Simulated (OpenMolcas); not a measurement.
# SiH (SMILES [SiH]) at 6 levels

Wanted: a comparison of 6 runs (UHF/cc-pVDZ, UB3LYP/cc-pVDZ, UM06-2X/cc-pVDZ, USVWN5/cc-pVDZ, ROMP2/cc-pVDZ, ROCCSD(T)/cc-pVDZ) of SiH. 

The results are computed with OpenMolcas 26.06.

4 further runs of the same task are left out: 2 that didn't finish, 2 set aside as unsound or not needed.

**What is known from experiment.**

Silylidyne, SiH: measured properties of the free radical

All values refer to the gas-phase diatomic molecule and, apart from the plasma measurement, describe its ground state. All are taken from reference works.

Electronic spectroscopy gives the rotational constant of the X ²Π state, B_e = 7.500 cm⁻¹ [5]. For ²⁸SiH this constant corresponds to the compiled bond lengths, which are 1.520 Å [2] and 1.521 Å [3].

For the vibration, molecular spectroscopy gives a harmonic wavenumber ω_e of 2045 cm⁻¹ for ²⁸SiH [4], while another compilation has 2041.8 cm⁻¹ [2]. Both are harmonic constants, so they compare directly with a calculated harmonic frequency and not with an anharmonic fundamental.

Laser-induced fluorescence detects the radical in silane or disilane plasmas, where it is excited from X ²Π to A ²Δ at 413 nm [6]. This corresponds to a photon energy of about 3.0 eV.

The compiled dissociation energy D₀ is 3.06 eV [4]. It is counted from the lowest vibrational level, so a well depth calculated without zero-point energy should be larger by roughly 0.13 eV, which far exceeds the last digit quoted.

Compiled thermochemical data give an enthalpy of formation from the elements of 376.6 ± 8.4 kJ/mol at 298 K [1]. That uncertainty, nearly 0.1 eV, limits how closely the value can test a calculated energy.

Sources

[1] a printed reference work, on enthalpies of formation of free radicals
[2] a printed reference work, on ab initio calculations of small molecule properties
[3] a printed reference work, on bond force constants and lengths of diatomic molecules
[4] a printed reference work, on spectroscopic constants of diatomic molecules
[5] a printed reference work, on spectroscopic constants of diatomic molecules
[6] a printed reference work, on laser-induced fluorescence detection of plasma species

This is context; the session makes no direct comparison.

**1. The molecule**

The species is SiH (2 atoms), meant as a doublet with charge 0. As SMILES, `[SiH]`. The Si1–H2 distance was set to 1.915 Å, away from the relaxed value.

Bond lengths: Si1–H2 1.915 Å.

**2. A single-point energy at UHF/cc-pVDZ (run 1)**

File job.input:

```
* HSi Hartree-Fock
&gateway
baslib = $CurrDir
coord
2
bohr
Si     0.00000000     0.00000000    -0.73786246
H      0.00000000     0.00000000     2.88020718
basis = cc-pVDZ
group = NoSym
&seward
&scf
uhf
spin = 2
thresholds = 1e-10 1e-07 1e-07 1e-05
prorbitals = 1 1
```

The basis set cc-pVDZ is read from a file made from the Basis Set Exchange's data (not shown).

Launch:

```console
$ export MOLCAS_MEM=1860
$ pymolcas job.input > job.log
```

What it wrote:

```text
--- Start Module: gateway ---
[...]
--- Stop Module: gateway /rc=_RC_ALL_IS_WELL_ ---
--- Start Module: seward ---
[...]
      Basis functions           23
--- Stop Module: seward /rc=_RC_ALL_IS_WELL_ ---
--- Start Module: scf ---
[...]
       Convergence after  15 Iterations
[...]
::    Total SCF energy                               -289.4027301098
[...]
      Total spin, S                                     0.5084228532
[...]
      Total electronic charge=   15.000000
      Total            charge=   -0.000000
[...]
      Dipole Moment (debye):
      Origin of the operator (angstrom)=    0.0000    0.0000   -0.3239
                   X= -1.3086E-15               Y=  9.4528E-16               Z= -9.5702E-01           Total=  9.5702E-01
      Quadrupole Moment (debye*angstrom):
[...]
--- Stop Module: scf /rc=_RC_ALL_IS_WELL_ ---
[...]
```

Run time: 1.8 s. Hardware: 1 thread of Arm Neoverse V1, shared host; peak memory 0.37 GiB.

**3. A single-point energy at UB3LYP/cc-pVDZ (run 2)**

File job.inp:

```
&GATEWAY
  BasLib=$CurrDir
  Coord
  2
  bohr
  Si     0.00000000     0.00000000    -0.73786246
  H      0.00000000     0.00000000     2.88020718
  Basis=cc-pVDZ
  Group=NoSym

&SEWARD
  GridInput
  Grid=UltraFine
  End of Grid

&SCF
  UHF
  Spin=2
  KSDFT=B3LYP
  Thresholds=1e-10 1e-07 1e-07 1e-05
  PrOrbitals=1 1
```

The basis set cc-pVDZ is read from a file made from the Basis Set Exchange's data (not shown).

Launch:

```console
$ export MOLCAS_MEM=1860
$ pymolcas job.inp > job.log
```

What it wrote:

```text
--- Start Module: gateway ---
[...]
--- Stop Module: gateway /rc=_RC_ALL_IS_WELL_ ---
--- Start Module: seward ---
[...]
      Basis functions           23
--- Stop Module: seward /rc=_RC_ALL_IS_WELL_ ---
--- Start Module: scf ---
[...]
       Convergence after  12 Iterations
[...]
::    Total KS-DFT energy                            -289.9847421127
[...]
      Total spin, S                                     0.5021562702
[...]
      Total electronic charge=   15.000000
      Total            charge=   -0.000000
[...]
      Dipole Moment (debye):
      Origin of the operator (angstrom)=    0.0000    0.0000   -0.3239
                   X=  5.7818E-17               Y=  1.6431E-15               Z= -8.7042E-01           Total=  8.7042E-01
      Quadrupole Moment (debye*angstrom):
[...]
--- Stop Module: scf /rc=_RC_ALL_IS_WELL_ ---
[...]
```

It took 4.8 s on 1 thread of Arm Neoverse V1, shared host; peak memory 0.37 GiB.

Runs 3 to 5 aren't shown in full; the table further down has their settings and results.

**4. The energy at ROCCSD(T)/cc-pVDZ (run 6)**

File job.input:

```
&GATEWAY
BasLib=$CurrDir
Coord
2
bohr
Si     0.00000000     0.00000000    -0.73786246
H      0.00000000     0.00000000     2.88020718
Basis=cc-pVDZ
Group=NoSym
&SEWARD
&SCF
UHF
Spin=2
Thresholds=1e-10 1e-07 1e-07 1e-05
PrOrbitals=1 1
&RASSCF
FileOrb=$Project.UnaOrb
Spin=2
Nactel=1 0 0
Inactive=7
Ras2=1
OutOrbitals=Canonical
OrbListing=Nothing
&MOTRA
JobIph
Frozen=5
&CCSDT
CCT
Triples=3
Iterations=80
Accuracy=1e-08
Extrapolation=5 4
```

The basis set cc-pVDZ is read from a file made from the Basis Set Exchange's data (not shown).

Launch:

```console
$ export MOLCAS_MEM=1860
$ pymolcas job.input > job.log
```

What it wrote:

```text
--- Start Module: gateway ---
[...]
--- Stop Module: gateway /rc=_RC_ALL_IS_WELL_ ---
[...]
      Basis functions           23
[...]
       Convergence after  15 Iterations
[...]
::    Total SCF energy                               -289.4027301098
[...]
      Total spin, S                                     0.5084228532
[...]
      Number of active orbitals                  1
[...]
      Spin quantum number                      0.5
[...]
      Active orbitals                            1
[...]
      Number of CSFs                             1
[...]
      Number of root(s) required                 1
[...]
      Convergence after  7 iterations
[...]
      printout of CI-coefficients larger than  0.05 for root  1
      energy=    -289.398522
      conf/sym  1     Coeff  Weight
             1  u   1.00000 1.00000
      Natural orbitals and occupation numbers for root  1
      sym 1:   1.000000
      ************************************************************************************************************************
      *                                                    Final results                                                     *
[...]
::    RASSCF root number  1 Total energy:   -289.39852239
[...]
      Total electronic charge=   15.000000
      Total            charge=   -0.000000
[...]
      Dipole Moment (debye):
      Origin of the operator (angstrom)=    0.0000    0.0000   -0.3239
                   X=  9.6460E-13               Y= -2.3474E-12               Z= -9.5421E-01           Total=  9.5421E-01
      Quadrupole Moment (debye*angstrom):
[...]
--- Start Module: motra ---
[...]
      *** WARNING: Default frozen orbitals is overwritten by user input.
      *** Default values:   2
[...]
--- Stop Module: motra /rc=_RC_ALL_IS_WELL_ ---
--- Start Module: ccsdt ---
[...]
      Convergence after                    16  Iterations
      Total energy (diff) :    -289.49551252      -0.00000000
[...]
 METHOD                       : CCSD+T(CCSD)+<T3(1)WT1>+<T3(1)UT2> = CCSD(T)
[...]
       CCSD     =      -289.4955125247050
[...]
--- Stop Module: ccsdt /rc=_RC_ALL_IS_WELL_ ---
[...]
```

Run time: 2.6 s. Hardware: 1 thread of Arm Neoverse V1, shared host; peak memory 0.37 GiB.

**5. The series**

```
run              level  integration grid  frozen core orbitals  energy (Eh)  dipole moment (D)  HOMO energy (eV)  LUMO energy (eV)  wall time
  1        UHF/cc-pVDZ                 –                     –  -289.402730               0.96             -8.32             -0.09      1.8 s
  2     UB3LYP/cc-pVDZ         UltraFine                     –  -289.984742               0.87             -5.33             -3.51      4.8 s
  3    UM06-2X/cc-pVDZ         UltraFine                     –  -289.932920               0.90             -6.25             -2.41      5.4 s
  4     USVWN5/cc-pVDZ         UltraFine                     –  -288.785332               0.66             -4.49             -4.49      3.6 s
  5      ROMP2/cc-pVDZ                 –                     5  -289.471826                  –                 –                 –      2.6 s
  6  ROCCSD(T)/cc-pVDZ                 –                     5  -289.497803                  –                 –                 –      2.6 s
```

**6. Outcome**

| quantity | value |
| --- | --- |
| run 6: total energy | -289.49780 Eh |
| run 6: (T) correction | -2.29 mEh |

What this shows: Over runs 1, 2, 3, 4 the dipole moment (its size) runs from 0.66 D (USVWN5/cc-pVDZ) to 0.96 D (UHF/cc-pVDZ). Totals of different functionals can't be ranked against each other. All runs together took 21 s, the longest 5.4 s.
